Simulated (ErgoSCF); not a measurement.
# One shape, several levels: S2O (Disulfur monoxide)

We compute a comparison of 6 runs (HF/6-31G, HF/def2-SVP, BLYP/STO-3G, B3LYP/6-31G*, PBE0/def2-SVP, PBE/6-31+G*) of S2O (Disulfur monoxide). 

The calculation is run with ErgoSCF 3.8.

**What is known from experiment.**

The species is the bent gas-phase molecule with the atom order S–S–O; all the values are compiled ones from reference works. Its geometry comes from infrared and microwave spectroscopy and is given under several definitions of structure, which treat zero-point vibration differently and so need not coincide. The S–O distance is 1.45621 ± 0.00013 Å as the equilibrium value r_e, 1.4554 ± 0.0003 Å in the mass-dependent structure r_m^ρ, 1.4586 ± 0.0019 Å in the substitution structure r_s and 1.457 ± 0.015 Å in the effective structure r_0 [4]. These span about 0.003 Å, and the gap of 0.0008 Å between r_e and r_m^ρ exceeds their combined uncertainties. For comparison with a computed energy minimum, r_e is the appropriate S–O distance, since the other three are not defined at the minimum. The S–S distance is 1.8840 ± 0.0002 Å (r_m^ρ), 1.8852 ± 0.0022 Å (r_s) and 1.887 ± 0.012 Å (r_0) [4], three values that agree within their uncertainties. Of these, r_m^ρ is designed to approximate the equilibrium distance most closely, but the S–O results show that it can depart from r_e by more than its quoted error. The S–S–O angle depends little on the definition: it is 117.876 ± 0.004° at equilibrium, 117.89 ± 0.01° for r_m^ρ, 117.91 ± 0.17° for r_s and 118.01 ± 0.43° for r_0 [4], while another compilation gives an r_0 angle of 118° [3].

The rotational constants from rotational spectroscopy, in the A-reduction, are A = 41915.44 MHz, B = 5059.1 MHz and C = 4507.16 MHz [6]. A second compilation lists A₀ = 1.398 cm⁻¹, B₀ = 0.169 cm⁻¹ and C₀ = 0.150 cm⁻¹ for the ground vibrational level [3], and the two sets agree after conversion of units, to the digits given. With B and C close together and A much larger, the molecule is a near-prolate asymmetric top. The total electric dipole moment is 1.47 D [5]. The first ionisation energy of the SSO isomer is 10.584 ± 0.005 eV [2]. The enthalpy of formation of the ideal gas from the elements at 0 K is −12.75 ± 0.25 kcal/mol [1]. This enthalpy includes the molecule's zero-point energy, roughly 3 kcal/mol, which has to be added to a static electronic energy, with the corresponding terms for the elements, before the two are compared.

Sources

[1] a printed reference work, on enthalpies of formation of small gas molecules
[2] a printed reference work, on ionisation energies of gas-phase atoms and small molecules
[3] a printed reference work, on rotational constants and geometry of small molecules
[4] a printed reference work, on Structures of small inorganic molecules from spectroscopy
[5] a printed reference work, on electric dipole moments of small molecules
[6] a printed reference work, on rotational and centrifugal distortion constants of asymmetric rotors

The runs below aren't set against these values.

## (1) The structure to begin with

S2O: 3 atoms, total charge 0, spin state singlet. SMILES: `O=S=S`. The coordinates come from a GFN2-xTB relaxation.

Bond lengths: O1–S2 1.448 Å, S2–S3 1.909 Å. Angles: O1–S2–S3 114.6°.

## (2) The energy at HF/6-31G (run 1)

input.xyz

```xyz
3
OS2
O      0.431370     1.195520     0.483120
S      0.559470    -0.210460     0.159300
S     -0.990830    -0.985060    -0.642420
```

run.inp

```
set_nthreads("env")
molecule "input.xyz"
scf.use_diagonalization = 1
tmpdir = "."
basis = "6-31G"
scf.output_mulliken_pop = 1
scf.max_number_of_iterations = 120
run "HF"
```

The basis set 6-31G is read from a file made from the Basis Set Exchange's data (not shown).

Command:

```console
$ ergo run.inp
```

The program printed:

```text
[...]
INSC SCF_general constructor, number of basis functions: 35
[...]
INSC Energy   1 =       -641.53756259347
[...]
INDE E_LUMO =         -0.05864723225
[...]
INSC Energy  19 =       -869.60762890999  ( diff     -0.000000000008640 )
[...]
RESC CONVERGED after  19 iterations.
RESC FINAL ENERGY:       -869.60762890999
[...]
INSC SCF: dipole_moment_x [atomic units] =       0.57637714
INSC SCF: dipole_moment_y [atomic units] =      -0.70787216
INSC SCF: dipole_moment_z [atomic units] =       0.03381299
[...]
```

Wall time 3.9 s (1 thread of Arm Neoverse V2, shared host); peak memory 0.26 GiB.

## (3) A single-point energy at HF/def2-SVP (run 2)

ergo.in

```
set_nthreads("env")
molecule_inline Angstrom
O      0.431370     1.195520     0.483120
S      0.559470    -0.210460     0.159300
S     -0.990830    -0.985060    -0.642420
EOF
scf.use_diagonalization = 1
scf.output_mulliken_pop = 1
tmpdir = "."
charge = 0
basis = "def2-SVP"
scf.max_number_of_iterations = 120
run "HF"
```

The basis set def2-SVP is read from a file made from the Basis Set Exchange's data (not shown).

Command:

```console
$ ergo ergo.in
```

The program printed:

```text
[...]
INSC SCF_general constructor, number of basis functions: 50
[...]
INSC Energy   1 =       -506.06963287960
[...]
INDE E_LUMO =         -0.02719579017
[...]
INSC Energy  20 =       -869.52396143958  ( diff     -0.000000000013415 )
[...]
RESC CONVERGED after  20 iterations.
RESC FINAL ENERGY:       -869.52396143958
[...]
INSC SCF: dipole_moment_x [atomic units] =       0.42585439
INSC SCF: dipole_moment_y [atomic units] =      -0.72041112
INSC SCF: dipole_moment_z [atomic units] =      -0.02739869
[...]
```

Wall time 6.9 s (1 thread of Arm Neoverse V2, shared host); peak memory 0.26 GiB.

Runs 3 to 4 aren't shown in full; the table further down has their settings and results.

## (4) A single-point energy at PBE0/def2-SVP (run 5)

ergo.in

```
set_nthreads(1)
molecule_inline Angstrom
O        0.431370       1.195520       0.483120
S        0.559470      -0.210460       0.159300
S       -0.990830      -0.985060      -0.642420
EOF
tmpdir = "."
scf.output_mulliken_pop = 1
XC.radint = 1e-11
scf.use_diagonalization = 1
XC.angint = 41
scf.max_number_of_iterations = 120
XC.sparse_mode = 0
basis = "def2-SVP"
run "PBE0"
```

The basis set def2-SVP is read from a file made from the Basis Set Exchange's data (not shown).

Command:

```console
$ ergo ergo.in
```

The program printed:

```text
[...]
INDF Weighted mixed functional:
[...]
INSC Energy   1 =       -515.42773782573
[...]
INDE E_LUMO =         -0.14503434675
[...]
INSC Energy  37 =       -870.89115086577  ( diff     -0.000000000005002 )
[...]
RESC CONVERGED after  37 iterations.
RESC FINAL ENERGY:       -870.89115086577
[...]
INSC SCF: dipole_moment_x [atomic units] =       0.33390438
INSC SCF: dipole_moment_y [atomic units] =      -0.53119863
INSC SCF: dipole_moment_z [atomic units] =      -0.01255047
[...]
```

Run time: 16 s. Hardware: 1 thread of Arm Neoverse V2, shared host; peak memory 0.26 GiB.

## (5) A single-point energy at PBE/6-31+G(d) (spherical functions) (run 6)

ergo.in

```
# PBE on OS2
set_nthreads("env")
molecule_inline
O      0.81517116     2.25920538     0.91296449
S      1.05724507    -0.39771176     0.30103337
S     -1.87239734    -1.86149362    -1.21399786
EOF
XC.sparse_mode = 0
XC.radint = 1e-11
scf.output_mulliken_pop = 1
tmpdir = "."
scf.max_number_of_iterations = 120
scf.use_diagonalization = 1
spin_polarization = 0
basis = "6-31+G*"
XC.angint = 41
run "PBE"
```

The basis set 6-31+G* is read from a file made from the Basis Set Exchange's data (not shown).

Command:

```console
$ ergo < ergo.in
```

The program printed:

```text
[...]
INDF Weighted mixed functional:
[...]
INSC Energy   1 =       -446.18815708111
[...]
INDE E_LUMO =         -0.18154063832
[...]
INSC Energy  47 =       -871.12598639075  ( diff      0.000000000001592 )
[...]
RESC CONVERGED after  47 iterations.
RESC FINAL ENERGY:       -871.12598639075
[...]
INSC SCF: dipole_moment_x [atomic units] =       0.29969981
INSC SCF: dipole_moment_y [atomic units] =      -0.49638452
INSC SCF: dipole_moment_z [atomic units] =      -0.01646596
[...]
```

It took 22 s on 1 thread of Arm Neoverse V2, shared host; peak memory 0.26 GiB.

## (6) The series

| run | level | integration grid | radint | energy (Eh) | dipole moment (D) | wall time |
| --- | --- | --- | --- | --- | --- | --- |
| 1 | HF/6-31G | – | – | -869.607629 | 2.32 | 3.9 s |
| 2 | HF/def2-SVP | – | – | -869.523961 | 2.13 | 6.9 s |
| 3 | BLYP/STO-3G | Turbo | 1e-11 | -861.521599 | 1.15 | 3.9 s |
| 4 | B3LYP/6-31G* (spherical functions) | Turbo | 1e-11 | -871.545834 | 1.56 | 23 s |
| 5 | PBE0/def2-SVP | Turbo | 1e-11 | -870.891151 | 1.60 | 16 s |
| 6 | PBE/6-31+G* (spherical functions) | Turbo | 1e-11 | -871.125986 | 1.47 | 22 s |

## (7) Outcome

| quantity | value |
| --- | --- |
| run 6: total energy | -871.12599 Eh |
| run 6: dipole moment | 1.47 D |

The dipole moment (its size) runs from 1.15 D (BLYP/STO-3G) to 2.32 D (HF/6-31G). The two ends differ in method and basis. Totals of different functionals can't be ranked against each other. In run 3 the basis is minimal, so the values are rough. All runs together took 76 s, the longest 23 s.
